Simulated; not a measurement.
**GeF2 (SMILES [F][Ge][F]): levels of theory compared**

Aim: a comparison of 5 runs (HF/STO-3G, HF/3-21G, B3LYP/6-31G*, B3LYP/def2-TZVP, SC-NEVPT2(2,2)/ANO-RCC-VTZP) of GeF2. 

Program for the calculation: unnamed code.

11 further runs of the same task are left out: 4 for a known fault of the program, 2 that didn't finish, 5 set aside as unsound or not needed.

**What is known from experiment.**

Gas-phase and matrix data for the germanium difluoride molecule, GeF₂

All values here are compiled in reference works and describe the single GeF₂ molecule, not the solid difluoride. The structure is the best established part. Microwave spectroscopy of the gas gives an equilibrium Ge–F bond length of 1.7321 Å [3] and an equilibrium F–Ge–F angle of 97.17° [3] or 97.15° [4]. Being equilibrium parameters, they can be set directly beside a computed energy minimum. The electric dipole moment of the gas-phase molecule is 2.61 D [2].

The electronic origin T₀₀ of the lowest-lying ³B₁ state, measured from the ¹A₁ ground state by electronic spectroscopy of the gas, is 30582.7 cm⁻¹ [5]. It connects the vibrational ground levels of the two states and is neither a vertical excitation energy nor a difference between potential minima.

For the molecule held in a matrix, two sets of stretching wavenumbers are compiled. One places the symmetric stretch ν₁ at 692 cm⁻¹ and the antisymmetric stretch ν₃ at 663 cm⁻¹ [6]; the other has 685 and 655 cm⁻¹ [7]. The sets differ by 7 to 8 cm⁻¹, but in both the symmetric stretch is the higher of the two. The bend ν₂ is given as 263 cm⁻¹ [7], a value that may come from gas-phase work rather than from a matrix. Anharmonicity lowers the observed stretching fundamentals by roughly 1% relative to computed harmonic wavenumbers.

The enthalpy of formation of the gas from the elements at 298 K is −574 ± 20 kJ/mol [1]. An uncertainty of that size, about 0.2 eV per molecule, allows only a coarse check on computed energies.

Sources

[1] a printed reference work, on enthalpies of formation of free radicals
[2] a printed reference work, on electric dipole moments of small molecules
[3] a printed reference work, on gas-phase molecular structures, bond lengths and angles
[4] a printed reference work, on gas-phase structures of small inorganic molecules
[5] a printed reference work, on spectroscopy of triatomic heavy carbene analogs
[6] a printed reference work, on vibrational frequencies of triatomic metal halide molecules
[7] a printed reference work, on vibrational frequencies of triatomic metal halides

The runs below aren't set against these values.

**1. Starting point**

The species is GeF2 (3 atoms), meant as a singlet with charge 0. SMILES: `[F][Ge][F]`. The coordinates come from a PBE0-D4/def2-TZVP relaxation.

Bond lengths: F1–Ge2 1.745 Å, Ge2–F3 1.745 Å. Angles: F1–Ge2–F3 97.2°.

**2. Energy and gradient at HF/STO-3G (run 1)**

Input file job.yaml:

```yaml
crystal:
  periodic: [false, false, false]
  atoms:
    - {symbol: F, position_ang: [-0.675900, -1.101800, -0.497500]}
    - {symbol: Ge, position_ang: [0.637500, -0.295200, 0.320200]}
    - {symbol: F, position_ang: [0.027600, 1.332100, 0.164100]}
basis:
  gaussian: {orbitals: STO-3G}
output: {forces: true, orbitals: {seedname: orbitals}}
hamiltonian: {xc: hf}
accuracy: high
```

Started as:

```console
$ dft run job.yaml --threads 1 --pin off --max-ram 2610MiB --events-out events.jsonl --progress --plain --runs-dir runs
```

What it wrote:

```text
Warning: RAYON_NUM_THREADS=1 ignored (pool sized by the plan → 1); use --threads N
Functional definition: HF
  name "HF"
  exchange = exact_x
  correlation = 0
426 factors; integrals over basis functions are off by at most 4.4e-9 eV
mean field evaluation 1: about -61163.4058 eV, gradient 2.2e1 eV
mean field evaluation 2: about -61163.4823 eV, gradient 2.2e1 eV
mean field evaluation 4: about -61166.2660 eV, gradient 1.5e0 eV
mean field evaluation 8: about -61166.2877 eV, gradient 8.9e-5 eV
mean field -61166.28772387 eV, -2247.8196138532 hartree, gradient 8.7e-9 eV, S^2 0.000000; 0 other end points of the search recorded, 0 dependent functions left out
the calculation of the forces begins
reference -61166.28772387 eV, -2247.8196138532 hartree; 25, 25 occupied and 3, 3 virtual orbitals, 426 factors
Total energy: -61166.28772387 eV, -2247.8196138532 hartree
Atom 0 at    -0.675900    -1.101800    -0.497500 Å, force     1.844346     1.835775     1.226796 eV/Å
Atom 1 at     0.637500    -0.295200     0.320200 Å, force    -2.339313     0.998983    -1.184349 eV/Å
Atom 2 at     0.027600     1.332100     0.164100 Å, force     0.494968    -2.834759    -0.042447 eV/Å
Dipole moment:     0.160463    -0.068502     0.081242 e Å
```

It took 0.44 s on 1 thread of Arm Neoverse V1, shared host.

**3. Energy and gradient at HF/3-21G (run 2)**

Input file run.yaml:

```yaml
crystal:
  periodic: [false, false, false]
  atoms:
    - {symbol: F, position_ang: [-0.675900, -1.101800, -0.497500]}
    - {symbol: Ge, position_ang: [0.637500, -0.295200, 0.320200]}
    - {symbol: F, position_ang: [0.027600, 1.332100, 0.164100]}
basis:
  gaussian:
    orbitals: 3-21G-spherical.json
total_charge: 0
hamiltonian:
  xc: hf
accuracy: high
output: {forces: true, orbitals: {seedname: orbitals}}
```

The basis set 3-21G is read from a file made from the Basis Set Exchange's data (not shown).

Started as:

```console
$ dft run run.yaml --threads 1 --pin off --max-ram 2610MiB --events-out events.jsonl --progress --plain --runs-dir runs
```

What it wrote (excerpt; [...] marks lines left out):

```text
Warning: RAYON_NUM_THREADS=1 ignored (pool sized by the plan → 1); use --threads N
[... 2 set-up lines as earlier in the session ...]
[...]
631 factors; integrals over basis functions are off by at most 5.0e-9 eV
[...]
mean field -61585.84859297 eV, -2263.2381914041 hartree, gradient 2.7e-8 eV, S^2 0.000000; 0 other end points of the search recorded, 0 dependent functions left out
[...]
reference -61585.84859297 eV, -2263.2381914041 hartree; 25, 25 occupied and 15, 15 virtual orbitals, 631 factors
Total energy: -61585.84859297 eV, -2263.2381914041 hartree
Atom 0 at    -0.675900    -1.101800    -0.497500 Å, force     1.299662     1.010443     0.832859 eV/Å
Atom 1 at     0.637500    -0.295200     0.320200 Å, force    -1.794446     0.766847    -0.908433 eV/Å
Atom 2 at     0.027600     1.332100     0.164100 Å, force     0.494784    -1.777290     0.075573 eV/Å
Dipole moment:     0.461391    -0.196918     0.233606 e Å
```

Run time: 0.5 s. Hardware: 1 thread of Arm Neoverse V1, shared host.

Run 3 isn't shown in full; the table further down has it.

**4. Energy and gradient at B3LYP/def2-TZVP (run 4)**

Input file in.yaml:

```yaml
crystal:
  periodic: [false, false, false]
  atoms:
    - {symbol: F, position_ang: [-0.675900, -1.101800, -0.497500]}
    - {symbol: Ge, position_ang: [0.637500, -0.295200, 0.320200]}
    - {symbol: F, position_ang: [0.027600, 1.332100, 0.164100]}
basis:
  gaussian: {orbitals: def2-TZVP}
hamiltonian: {xc: {name: B3LYP}}
accuracy: high
output: {forces: true, orbitals: {seedname: orbitals}}
```

Started as:

```console
$ dft run in.yaml --threads 1 --pin off --max-ram 2610MiB --events-out events.jsonl --progress --plain --runs-dir runs
```

What it wrote (excerpt; [...] marks lines left out):

```text
Warning: RAYON_NUM_THREADS=1 ignored (pool sized by the plan → 1); use --threads N
Functional definition: B3LYP
  name "B3LYP"
[...]
1630 factors; integrals over basis functions are off by at most 6.0e-9 eV
[...]
mean field -61957.90554119 eV, -2276.9110320619 hartree, gradient 4.8e-8 eV, S^2 0.000000; 0 other end points of the search recorded, 0 dependent functions left out
[...]
reference -61957.90556829 eV, -2276.9110330580 hartree; 25, 25 occupied and 85, 85 virtual orbitals, 1630 factors
Total energy: -61957.90556829 eV, -2276.9110330580 hartree
Atom 0 at    -0.675900    -1.101800    -0.497500 Å, force    -0.267879    -0.178755    -0.168368 eV/Å
Atom 1 at     0.637500    -0.295200     0.320200 Å, force     0.384463    -0.162978     0.194781 eV/Å
Atom 2 at     0.027600     1.332100     0.164100 Å, force    -0.116584     0.341733    -0.026413 eV/Å
Dipole moment:     0.442256    -0.188764     0.223917 e Å
```

Run time: 8.7 s. Hardware: 1 thread of Arm Neoverse V1, shared host.

**5. The energy at SC-NEVPT2(2,2)/ANO-RCC-VTZP (sfX2C, density fitting with cc-pVTZ-jkfit, cc-pVDZ-rifit for correlation) (run 5)**

Input file molecule.yaml:

```yaml
crystal:
  periodic: [false, false, false]
  atoms:
    - symbol: F
      position_ang: [-0.675900, -1.101800, -0.497500]
    - symbol: Ge
      position_ang: [0.637500, -0.295200, 0.320200]
    - symbol: F
      position_ang: [0.027600, 1.332100, 0.164100]
basis:
  gaussian:
    orbitals: ANO-RCC-VTZP
    fitting: {mean_field: cc-pVTZ-jkfit, correlation: cc-pVDZ-rifit.json}
correlation:
  method: sc_nevpt2
  active_space: {window: {electrons: 2, orbitals: 2}, fixed_orbitals: true}
  frozen_orbitals: {F: 1, Ge: 9}
```

Started as:

```console
$ dft run molecule.yaml --threads 1 --pin off --max-ram 2610MiB --events-out events.jsonl --progress --plain --runs-dir runs
```

What it wrote:

```text
Warning: RAYON_NUM_THREADS=1 ignored (pool sized by the plan → 1); use --threads N
[... 4 set-up lines as earlier in the session ...]
591 factors; integrals over basis functions are off by at most 5.0e-1 eV
mean field evaluation 1: about -62483.4496 eV, gradient 4.1e1 eV
mean field evaluation 2: about -62484.9320 eV, gradient 3.4e1 eV
mean field evaluation 4: about -62486.3705 eV, gradient 1.3e0 eV
mean field evaluation 8: about -62486.3755 eV, gradient 1.7e-6 eV
mean field -62486.37547498 eV, -2296.3319439190 hartree, gradient 1.7e-6 eV, S^2 0.000000; 0 other end points of the search recorded, 0 dependent functions left out
reference -62486.37547498 eV, -2296.3319439190 hartree; 25, 25 occupied and 78, 78 virtual orbitals, 591 factors
state -62486.52266984 eV, -2296.3373532304 hartree
state -62486.52266984 eV, -2296.3373532304 hartree; corrected -62513.78144260 eV, -2297.3390946527 hartree
Total energy: -62513.78144260 eV, -2297.3390946527 hartree
Relativity: scalar
```

It took 1.8 s on 1 thread of Arm Neoverse V1, shared host.

**6. All runs side by side**

| run | level | task | accuracy | energy (Eh) | dipole moment (D) | HOMO energy (eV) | LUMO energy (eV) | wall time |
| --- | --- | --- | --- | --- | --- | --- | --- | --- |
| 1 | HF/STO-3G | gradient | high | -2247.819614 | 0.92 | -7.07 | 5.12 | 0.44 s |
| 2 | HF/3-21G | gradient | high | -2263.238191 | 2.66 | -11.15 | 0.73 | 0.5 s |
| 3 | B3LYP/6-31G* (spherical functions) | gradient | high | -2276.514624 | 2.16 | -8.51 | -2.60 | 4.5 s |
| 4 | B3LYP/def2-TZVP | gradient | high | -2276.911033 | 2.55 | -8.79 | -2.85 | 8.7 s |
| 5 | SC-NEVPT2(2,2)/ANO-RCC-VTZP (sfX2C, density fitting with cc-pVTZ-jkfit, cc-pVDZ-rifit for correlation) | energy | medium | -2297.339095 | – | – | – | 1.8 s |

**7. Results**

| quantity | value |
| --- | --- |
| run 5: total energy | -2297.33909 Eh |

**Reading.** Over runs 1, 2, 3, 4 the dipole moment (its size) runs from 0.92 D (HF/STO-3G) to 2.66 D (HF/3-21G). Over runs 1, 2, 3, 4 the HOMO–LUMO gap runs from 5.91 eV (B3LYP/6-31G*) to 12.19 eV (HF/STO-3G). The two ends differ in method and basis. Some runs of one species differ in core potentials or relativity; totals across that change don't compare. In run 1 the basis is minimal, so the values are rough. All runs together took 16 s, the longest 8.7 s.
